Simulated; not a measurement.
# HO+ (triplet): energies up the ladder

Wanted for HO+ (triplet): energies up the ladder. Charge +1. Spin multiplicity 3.

Computed with an electronic-structure code (the levels named in each step, unless a step's input says otherwise).

**Measured values to compare with.**

From a printed reference work, data compilation, for the gas of HO+: rotational constant 16.781 cm⁻¹.

The runs below are set against these values where they give the same quantity.

## Step 1: The starting structure

Bond lengths: O1–H2 1.050 Å.

As a file:

```xyz
2

O     0.0000    0.0000    0.0000
H     0.0000    0.0000    1.0496
```

## Step 2: A rough first relaxation, PBE-D4/def2-SVP

This run stands in another session on the same molecule. It ended at:

```xyz
2

O     0.0000    0.0000   -0.0032
H     0.0000    0.0000    1.0528
```

## Step 3: Relaxation, PBE0-D4/def2-TZVPP

This run stands in another session on the same molecule. It ended at:

```xyz
2

O     0.0000    0.0000    0.0087
H     0.0000    0.0000    1.0409
```

## Step 4: Frequencies, PBE0-D4/def2-TZVPP

input.yaml reads:

```yaml
crystal:
  periodic: [false, false, false]
  atoms:
    - { symbol: O, position_ang: [0.0, 0.0, 0.00871052] }
    - { symbol: H, position_ang: [0.0, 0.0, 1.04091948] }
magnetization:
  spin_polarized: true
  initial_magnetization: 2
total_charge: 1
basis:
  gaussian: { orbitals: def2-TZVPP }
hamiltonian:
  xc: pbe0
  dispersion: d4
phonons: {}
```

Started as:

```bash
dft run input.yaml --threads 1 --pin off --max-ram 2560MiB --backend cpu --events-out ev --progress --plain --runs-dir out
```

The log of the run, cut to the lines that bear on the results:

```text
Warning: RAYON_NUM_THREADS=1 ignored (pool sized by the plan → 1); use --threads N
[...]
Functional definition: PBE0
[...]
210 factors; their error is unknown
[...]
mean field -2046.57869803 eV, -75.2103799318 hartree, gradient 3.2e-6 eV, S^2 2.005516; 0 other end points of the search recorded, 0 dependent functions left out
[...]
reference -2046.57870844 eV, -75.2103803141 hartree; 5, 3 occupied and 40, 42 virtual orbitals, 210 factors
[...]
210 factors; their error is unknown
[...]
mean field -2046.57869803 eV, -75.2103799318 hartree, gradient 1.8e-6 eV, S^2 2.005517; 0 other end points of the search recorded, 0 dependent functions left out
[...]
reference -2046.57870844 eV, -75.2103803141 hartree; 5, 3 occupied and 40, 42 virtual orbitals, 210 factors
[...]
210 factors; their error is unknown
mean field -2046.57869803 eV, -75.2103799318 hartree, gradient 1.8e-6 eV, S^2 2.005517; 0 other end points of the search recorded, 0 dependent functions left out
[...]
reference -2046.57870844 eV, -75.2103803141 hartree; 5, 3 occupied and 40, 42 virtual orbitals, 210 factors
[...]
210 factors; their error is unknown
[...]
mean field -2046.57869803 eV, -75.2103799318 hartree, gradient 1.8e-6 eV, S^2 2.005517; 0 other end points of the search recorded, 0 dependent functions left out
[...]
reference -2046.57870844 eV, -75.2103803141 hartree; 5, 3 occupied and 40, 42 virtual orbitals, 210 factors
[...]
210 factors; their error is unknown
[...]
reference -2046.57870844 eV, -75.2103803141 hartree; 5, 3 occupied and 40, 42 virtual orbitals, 210 factors
[...]
210 factors; their error is unknown
mean field -2046.57869803 eV, -75.2103799318 hartree, gradient 1.8e-6 eV, S^2 2.005517; 0 other end points of the search recorded, 0 dependent functions left out
[...]
reference -2046.57870844 eV, -75.2103803141 hartree; 5, 3 occupied and 40, 42 virtual orbitals, 210 factors
[...]
210 factors; their error is unknown
mean field -2046.57869803 eV, -75.2103799318 hartree, gradient 1.8e-6 eV, S^2 2.005517; 0 other end points of the search recorded, 0 dependent functions left out
[...]
reference -2046.57870844 eV, -75.2103803141 hartree; 5, 3 occupied and 40, 42 virtual orbitals, 210 factors
[...]
210 factors; their error is unknown
[...]
mean field -2046.57859327 eV, -75.2103760818 hartree, gradient 1.3e-6 eV, S^2 2.005544; 0 other end points of the search recorded, 0 dependent functions left out
[...]
reference -2046.57860367 eV, -75.2103764640 hartree; 5, 3 occupied and 40, 42 virtual orbitals, 210 factors
[...]
210 factors; their error is unknown
mean field -2046.57859252 eV, -75.2103760543 hartree, gradient 1.3e-6 eV, S^2 2.005489; 0 other end points of the search recorded, 0 dependent functions left out
[...]
reference -2046.57860292 eV, -75.2103764367 hartree; 5, 3 occupied and 40, 42 virtual orbitals, 210 factors
Total energy: -2046.57946770 eV, -75.2104082168 hartree
Atom 0 at     0.000000     0.000000     0.008711 Å, force    -0.000000     0.000000     0.000008 eV/Å
Atom 1 at     0.000000     0.000000     1.040919 Å, force     0.000000    -0.000000    -0.000008 eV/Å
Dipole moment:     0.000000     0.000000     0.421790 e Å
Vibrations: 3106.22 cm⁻¹, zero-point energy 0.192561 eV
```

Wall time 8.3 s (1 thread of Intel Xeon at 2.50GHz (Skylake/Cascade Lake), shared host); peak memory 0.093 GiB.

Harmonic frequencies (cm⁻¹; negative: imaginary): 3106.

## Step 5: Single point, PBE-D4/def2-TZVPP

Edit input.yaml of step 4 so:

```diff
@@ -12,4 +12,3 @@
 hamiltonian:
-  xc: pbe0
+  xc: pbe
   dispersion: d4
-phonons: {}
```

Started as:

```bash
dft run input.yaml --threads 1 --pin off --max-ram 2560MiB --backend cpu --events-out ev --progress --plain --runs-dir out
```

The log of the run:

```text
Warning: RAYON_NUM_THREADS=1 ignored (pool sized by the plan → 1); use --threads N
Engine: dft, x86_64-unknown-linux-gnu
Functional definition: PBE
  parameter kappa = 0.804
  parameter beta = 0.06672455060314922
  exchange = pbe_x(kappa = kappa, mu = beta*pi^2/3)
  correlation = pbe_c(beta = beta)
210 factors; their error is unknown
mean field evaluation 1: about -2042.0261 eV, gradient 3.7e1 eV
mean field evaluation 2: about -2040.3589 eV, gradient 4.1e1 eV
mean field evaluation 4: about -2046.3258 eV, gradient 3.8e-1 eV
mean field evaluation 8: about -2046.3228 eV, gradient 1.7e-3 eV
mean field -2046.32278094 eV, -75.2009751520 hartree, gradient 3.0e-5 eV, S^2 2.004311; 0 other end points of the search recorded, 0 dependent functions left out
reference -2046.32279439 eV, -75.2009756463 hartree; 5, 3 occupied and 40, 42 virtual orbitals, 210 factors
Total energy: -2046.32374257 eV, -75.2010104915 hartree
```

Run time: 0.83 s. Hardware: 1 thread of Intel Xeon at 2.50GHz (Skylake/Cascade Lake), shared host; peak memory 0.082 GiB.

## Step 6: Single point, r2SCAN-D4/def2-TZVPP

Edit input.yaml of step 5 so:

```diff
@@ -12,3 +12,3 @@
 hamiltonian:
-  xc: pbe
+  xc: r2scan
   dispersion: d4
```

Started as:

```bash
dft run input.yaml --threads 1 --pin off --max-ram 2560MiB --backend cpu --events-out ev --progress --plain --runs-dir out
```

The log of the run:

```text
Warning: RAYON_NUM_THREADS=1 ignored (pool sized by the plan → 1); use --threads N
Engine: dft, x86_64-unknown-linux-gnu
Functional definition: r2SCAN
  parameter k0 = 0.174
  parameter k1 = 0.065
  parameter a1 = 4.9479
  exchange = r2scan_x(k0 = k0, k1 = k1, a1 = a1)
  correlation = r2scan_c
210 factors; their error is unknown
mean field evaluation 1: about -2044.3491 eV, gradient 3.3e1 eV
mean field evaluation 2: about -2044.6726 eV, gradient 3.0e1 eV
mean field evaluation 4: about -2047.7181 eV, gradient 2.9e-1 eV
mean field evaluation 8: about -2047.7162 eV, gradient 1.3e-3 eV
mean field -2047.71618162 eV, -75.2521816827 hartree, gradient 8.8e-5 eV, S^2 2.007450; 0 other end points of the search recorded, 0 dependent functions left out
reference -2047.71618543 eV, -75.2521818228 hartree; 5, 3 occupied and 40, 42 virtual orbitals, 210 factors
Total energy: -2047.71641143 eV, -75.2521901282 hartree
```

It took 1.5 s on 1 thread of Intel Xeon at 2.50GHz (Skylake/Cascade Lake), shared host; peak memory 0.095 GiB.

## Step 7: Single point, B3LYP-D4/def2-TZVPP

Edit input.yaml of step 6 so:

```diff
@@ -12,3 +12,3 @@
 hamiltonian:
-  xc: r2scan
+  xc: { name: B3LYP }
   dispersion: d4
```

Started as:

```bash
dft run input.yaml --threads 1 --pin off --max-ram 2560MiB --backend cpu --events-out ev --progress --plain --runs-dir out
```

The log of the run:

```text
Warning: RAYON_NUM_THREADS=1 ignored (pool sized by the plan → 1); use --threads N
Engine: dft, x86_64-unknown-linux-gnu
Functional definition: B3LYP
  parameter a0 = 0.2
  parameter ax = 0.72
  parameter ac = 0.81
  exchange = (1 - a0 - ax)*slater_x + ax*b88_x + a0*exact_x
  correlation = (1 - ac)*vwn_rpa_c + ac*lyp_c
210 factors; their error is unknown
mean field evaluation 1: about -2045.3416 eV, gradient 3.2e1 eV
mean field evaluation 2: about -2045.8662 eV, gradient 2.9e1 eV
mean field evaluation 4: about -2048.5949 eV, gradient 1.6e-1 eV
mean field evaluation 8: about -2048.5980 eV, gradient 3.2e-3 eV
mean field -2048.59799522 eV, -75.2845877346 hartree, gradient 2.1e-6 eV, S^2 2.005071; 0 other end points of the search recorded, 0 dependent functions left out
reference -2048.59808980 eV, -75.2845912106 hartree; 5, 3 occupied and 40, 42 virtual orbitals, 210 factors
Total energy: -2048.59959470 eV, -75.2846465144 hartree
```

It took 0.95 s on 1 thread of Intel Xeon at 2.50GHz (Skylake/Cascade Lake), shared host; peak memory 0.084 GiB.

## Step 8: Single point, wB97M-V/def2-TZVPP

Edit input.yaml of step 7 so:

```diff
@@ -12,3 +12,2 @@
 hamiltonian:
-  xc: { name: B3LYP }
-  dispersion: d4
+  xc: { name: wB97M-V }
```

Started as:

```bash
dft run input.yaml --threads 1 --pin off --max-ram 2560MiB --backend cpu --events-out ev --progress --plain --runs-dir out
```

The log of the run, cut to the lines that bear on the results:

```text
Warning: RAYON_NUM_THREADS=1 ignored (pool sized by the plan → 1); use --threads N
[...]
Functional definition: wB97M-V
[...]
  gx(w, u) = 1 - cx + cx01*u + cx10*w
  gss(w, u) = css00 + css04*u^4 + css10*w + css20*w^2 + css43*w^4*u^3
  gos(w, u) = cos00 + cos10*w + (cos20 + cos21*u)*w^2 + (cos60 + cos61*u)*w^6
[...]
      + integral(e_c_pw_mod_opposite_spin*gos(b97_w_opposite, b97_u_opposite)) + vv10(b, c)
210 factors; their error is unknown
48 factors; integrals over basis functions are off by at most 4.1e-5 eV
[...]
mean field -2048.05464516 eV, -75.2646199883 hartree, gradient 7.8e-5 eV, S^2 2.005899; 0 other end points of the search recorded, 0 dependent functions left out
reference -2048.05466012 eV, -75.2646205382 hartree; 5, 3 occupied and 40, 42 virtual orbitals, 210 factors
Total energy: -2048.05466012 eV, -75.2646205382 hartree
```

Run time: 2 s. Hardware: 1 thread of Intel Xeon at 2.50GHz (Skylake/Cascade Lake), shared host; peak memory 0.11 GiB.

## Step 9: Single point, B2PLYP/def2-TZVPP

Edit input.yaml of step 8 so:

```diff
@@ -12,2 +12,2 @@
 hamiltonian:
-  xc: { name: wB97M-V }
+  xc: { name: B2PLYP }
```

Started as:

```bash
dft run input.yaml --threads 1 --pin off --max-ram 2560MiB --backend cpu --events-out ev --progress --plain --runs-dir out
```

The log of the run, cut to the lines that bear on the results:

```text
Warning: RAYON_NUM_THREADS=1 ignored (pool sized by the plan → 1); use --threads N
[...]
Functional definition: B2PLYP
[...]
280 factors; integrals over basis functions are off by at most 7.7e-4 eV
[...]
mean field -2046.19188537 eV, -75.1961648288 hartree, gradient 3.4e-6 eV, S^2 2.007676; 0 other end points of the search recorded, 0 dependent functions left out
1 core orbitals not correlated: weight in the atoms' cores, before any rotation towards them, 1.000 or more for the frozen orbitals, at most 0.000 for the correlated occupied ones
reference -2046.19194727 eV, -75.1961671034 hartree; 4, 2 occupied and 40, 42 virtual orbitals, 280 factors
second order -4.55841894 eV of doubles, -0.00000000 eV of singles
Total energy: -2047.42272038 eV, -75.2413971811 hartree
```

Run time: 1.1 s. Hardware: 1 thread of Intel Xeon at 2.50GHz (Skylake/Cascade Lake), shared host; peak memory 0.085 GiB.

## Step 10: Single point, LDA/def2-TZVPP

Edit input.yaml of step 9 so:

```diff
@@ -12,2 +12,2 @@
 hamiltonian:
-  xc: { name: B2PLYP }
+  xc: lda
```

Started as:

```bash
dft run input.yaml --threads 1 --pin off --max-ram 2560MiB --backend cpu --events-out ev --progress --plain --runs-dir out
```

The log of the run:

```text
Warning: RAYON_NUM_THREADS=1 ignored (pool sized by the plan → 1); use --threads N
Engine: dft, x86_64-unknown-linux-gnu
Functional definition: SPW92
  exchange = slater_x
  correlation = pw_c
210 factors; their error is unknown
mean field evaluation 1: about -2028.4822 eV, gradient 3.7e1 eV
mean field evaluation 2: about -2026.6393 eV, gradient 4.2e1 eV
mean field evaluation 4: about -2032.8968 eV, gradient 3.9e-1 eV
mean field evaluation 8: about -2032.8942 eV, gradient 1.6e-3 eV
mean field -2032.89416514 eV, -74.7074826238 hartree, gradient 1.9e-5 eV, S^2 2.004781; 0 other end points of the search recorded, 0 dependent functions left out
reference -2032.89417671 eV, -74.7074830490 hartree; 5, 3 occupied and 40, 42 virtual orbitals, 210 factors
Total energy: -2032.89417671 eV, -74.7074830490 hartree
```

It took 0.6 s on 1 thread of Intel Xeon at 2.50GHz (Skylake/Cascade Lake), shared host; peak memory 0.076 GiB.

## Step 11: Single point, PBE0-D4/def2-SVP

Edit input.yaml of step 10 so:

```diff
@@ -10,4 +10,5 @@
 basis:
-  gaussian: { orbitals: def2-TZVPP }
+  gaussian: { orbitals: def2-SVP }
 hamiltonian:
-  xc: lda
+  xc: pbe0
+  dispersion: d4
```

Started as:

```bash
dft run input.yaml --threads 1 --pin off --max-ram 2560MiB --backend cpu --events-out ev --progress --plain --runs-dir out
```

The log of the run:

```text
Warning: RAYON_NUM_THREADS=1 ignored (pool sized by the plan → 1); use --threads N
Engine: dft, x86_64-unknown-linux-gnu
Functional definition: PBE0
  parameter a = 0.25
  parameter kappa = 0.804
  parameter beta = 0.06672455060314922
  exchange = (1 - a)*pbe_x(kappa = kappa, mu = beta*pi^2/3) + a*exact_x
  correlation = pbe_c(beta = beta)
181 factors; integrals over basis functions are off by at most 1.6e-3 eV
mean field evaluation 1: about -2041.7095 eV, gradient 2.4e1 eV
mean field evaluation 2: about -2042.6445 eV, gradient 1.9e1 eV
mean field evaluation 4: about -2044.0624 eV, gradient 7.4e-2 eV
mean field evaluation 8: about -2044.0605 eV, gradient 1.2e-3 eV
mean field -2044.06047307 eV, -75.1178368714 hartree, gradient 9.0e-5 eV, S^2 2.005297; 0 other end points of the search recorded, 0 dependent functions left out
reference -2044.06048173 eV, -75.1178371896 hartree; 5, 3 occupied and 14, 16 virtual orbitals, 181 factors
Total energy: -2044.06124100 eV, -75.1178650922 hartree
```

It took 0.59 s on 1 thread of Intel Xeon at 2.50GHz (Skylake/Cascade Lake), shared host; peak memory 0.078 GiB.

## Step 12: Single point, PBE-D4/def2-SVP

Edit input.yaml of step 11 so:

```diff
@@ -12,3 +12,3 @@
 hamiltonian:
-  xc: pbe0
+  xc: pbe
   dispersion: d4
```

Started as:

```bash
dft run input.yaml --threads 1 --pin off --max-ram 2560MiB --backend cpu --events-out ev --progress --plain --runs-dir out
```

The log of the run:

```text
Warning: RAYON_NUM_THREADS=1 ignored (pool sized by the plan → 1); use --threads N
Engine: dft, x86_64-unknown-linux-gnu
Functional definition: PBE
  parameter kappa = 0.804
  parameter beta = 0.06672455060314922
  exchange = pbe_x(kappa = kappa, mu = beta*pi^2/3)
  correlation = pbe_c(beta = beta)
201 factors; their error is unknown
mean field evaluation 1: about -2040.1327 eV, gradient 3.0e1 eV
mean field evaluation 2: about -2039.2532 eV, gradient 3.4e1 eV
mean field evaluation 4: about -2043.8306 eV, gradient 2.2e-1 eV
mean field evaluation 8: about -2043.8241 eV, gradient 9.8e-4 eV
mean field -2043.82407996 eV, -75.1091495847 hartree, gradient 1.8e-6 eV, S^2 2.004122; 0 other end points of the search recorded, 0 dependent functions left out
reference -2043.82409187 eV, -75.1091500224 hartree; 5, 3 occupied and 14, 16 virtual orbitals, 201 factors
Total energy: -2043.82504006 eV, -75.1091848677 hartree
```

It took 0.49 s on 1 thread of Intel Xeon at 2.50GHz (Skylake/Cascade Lake), shared host; peak memory 0.078 GiB.

## Step 13: Single point, CCSD(T)/def2-TZVPP

Edit input.yaml of step 12 so:

```diff
@@ -10,5 +10,6 @@
 basis:
-  gaussian: { orbitals: def2-SVP }
-hamiltonian:
-  xc: pbe
-  dispersion: d4
+  gaussian: { orbitals: def2-TZVPP }
+correlation:
+  method: ccsd_t
+scf:
+  omitted_lower_state_checks: [cluster_reference]
```

Started as:

```bash
dft run input.yaml --threads 1 --pin off --max-ram 2560MiB --backend cpu --events-out ev --progress --plain --runs-dir out
```

The log of the run, cut to the lines that bear on the results:

```text
Warning: RAYON_NUM_THREADS=1 ignored (pool sized by the plan → 1); use --threads N
[...]
Functional definition: HF
[...]
280 factors; integrals over basis functions are off by at most 7.7e-4 eV
[...]
mean field -2041.05200977 eV, -75.0072778844 hartree, gradient 1.4e-6 eV, S^2 2.014151; 0 other end points of the search recorded, 0 dependent functions left out
1 core orbitals not correlated: weight in the atoms' cores, before any rotation towards them, 1.000 or more for the frozen orbitals, at most 0.000 for the correlated occupied ones
reference -2041.05200977 eV, -75.0072778844 hartree; 4, 2 occupied and 40, 42 virtual orbitals, 280 factors
second order -3.87493835 eV of doubles, -0.00000000 eV of singles
cycle   1  -4.25012757 eV  change   -3.8e-1 eV  update   3.1e-2
[...]
cycle   9  -4.38111048 eV  change    3.3e-6 eV  update   5.4e-6
perturbative correction -0.08064097 eV, -0.0029635008 hartree
Total energy: -2045.51376122 eV, -75.1712442257 hartree
Checks for a lower state left out: cluster_reference
```

Run time: 1.8 s. Hardware: 1 thread of Intel Xeon at 2.50GHz (Skylake/Cascade Lake), shared host; peak memory 0.11 GiB.

## Step 14: Single point, CCSD(T)/def2-QZVPP

Edit input.yaml of step 13 so:

```diff
@@ -10,3 +10,3 @@
 basis:
-  gaussian: { orbitals: def2-TZVPP }
+  gaussian: { orbitals: def2-QZVPP.json }
 correlation:
```

Started as:

```bash
dft run input.yaml --threads 1 --pin off --max-ram 2560MiB --backend cpu --events-out ev --progress --plain --runs-dir out
```

The log of the run, cut to the lines that bear on the results:

```text
Warning: RAYON_NUM_THREADS=1 ignored (pool sized by the plan → 1); use --threads N
[...]
Functional definition: HF
[...]
541 factors; integrals over basis functions are off by at most 2.6e-3 eV
[...]
mean field -2041.13757715 eV, -75.0104224274 hartree, gradient 1.6e-6 eV, S^2 2.014291; 0 other end points of the search recorded, 0 dependent functions left out
1 core orbitals not correlated: weight in the atoms' cores, before any rotation towards them, 1.000 or more for the frozen orbitals, at most 0.000 for the correlated occupied ones
reference -2041.13757715 eV, -75.0104224274 hartree; 4, 2 occupied and 82, 84 virtual orbitals, 541 factors
second order -4.24594431 eV of doubles, -0.00000000 eV of singles
cycle   1  -4.57834318 eV  change   -3.3e-1 eV  update   3.1e-2
[...]
cycle   9  -4.70661220 eV  change    5.7e-6 eV  update   6.2e-6
perturbative correction -0.09737093 eV, -0.0035783155 hartree
Total energy: -2045.94156028 eV, -75.1869655511 hartree
Checks for a lower state left out: cluster_reference
```

Run time: 6.9 s. Hardware: 1 thread of Intel Xeon at 2.50GHz (Skylake/Cascade Lake), shared host; peak memory 0.36 GiB.

## Step 15: Extrapolation to the basis-set limit

CCSD(T)/CBS estimate, frozen core: CCSD(T) correlation extrapolated, from def2-TZVPP and def2-QZVPP: mean field -2041.1494 eV, total -2046.2069 eV. The exponents are 7.88 (mean field) and 2.97 (correlation).

## Step 16: Geometries side by side

```csv
level,O1–H2 (Å),rotational constants (MHz),highest frequency (cm⁻¹),CPU time
PBE0-D4/def2-TZVPP,1.0322,500300,3106,4.9 s
```

Constants are for the commonest isotopes at the equilibrium geometry; times are CPU times of the relaxations.

## Step 17: Total energies

```csv
level,energy (eV),CPU time
PBE-D4/def2-TZVPP,-2046.3237,0.76 s
r2SCAN-D4/def2-TZVPP,-2047.7164,1.5 s
B3LYP-D4/def2-TZVPP,-2048.5996,0.92 s
wB97M-V/def2-TZVPP,-2048.0547,1.8 s
B2PLYP/def2-TZVPP,-2047.4227,1 s
LDA/def2-TZVPP,-2032.8942,0.44 s
PBE0-D4/def2-SVP,-2044.0612,0.52 s
PBE-D4/def2-SVP,-2043.8250,0.46 s
CCSD(T)/def2-TZVPP,-2045.5138,1.6 s
CCSD(T)/def2-QZVPP,-2045.9416,6.5 s
CCSD(T)/CBS,-2046.2069,-
```

## Step 18: Summary of results

```
                         quantity         value
      O1–H2 at PBE0-D4/def2-TZVPP       1.032 Å
frequencies at PBE0-D4/def2-TZVPP     3106 cm⁻¹
            energy at CCSD(T)/CBS  -2046.207 eV
```

In words: The geometry at PBE0-D4/def2-TZVPP gives a rotational constant B of 16.688 cm⁻¹ for the commonest isotopes; measured is 16.781 cm⁻¹ (a printed reference work, data compilation), a miss of -0.6 %. No mode is imaginary, so the geometry is a minimum. These totals serve in differences with atoms or fragments at the same level; alone they don't rank the methods.
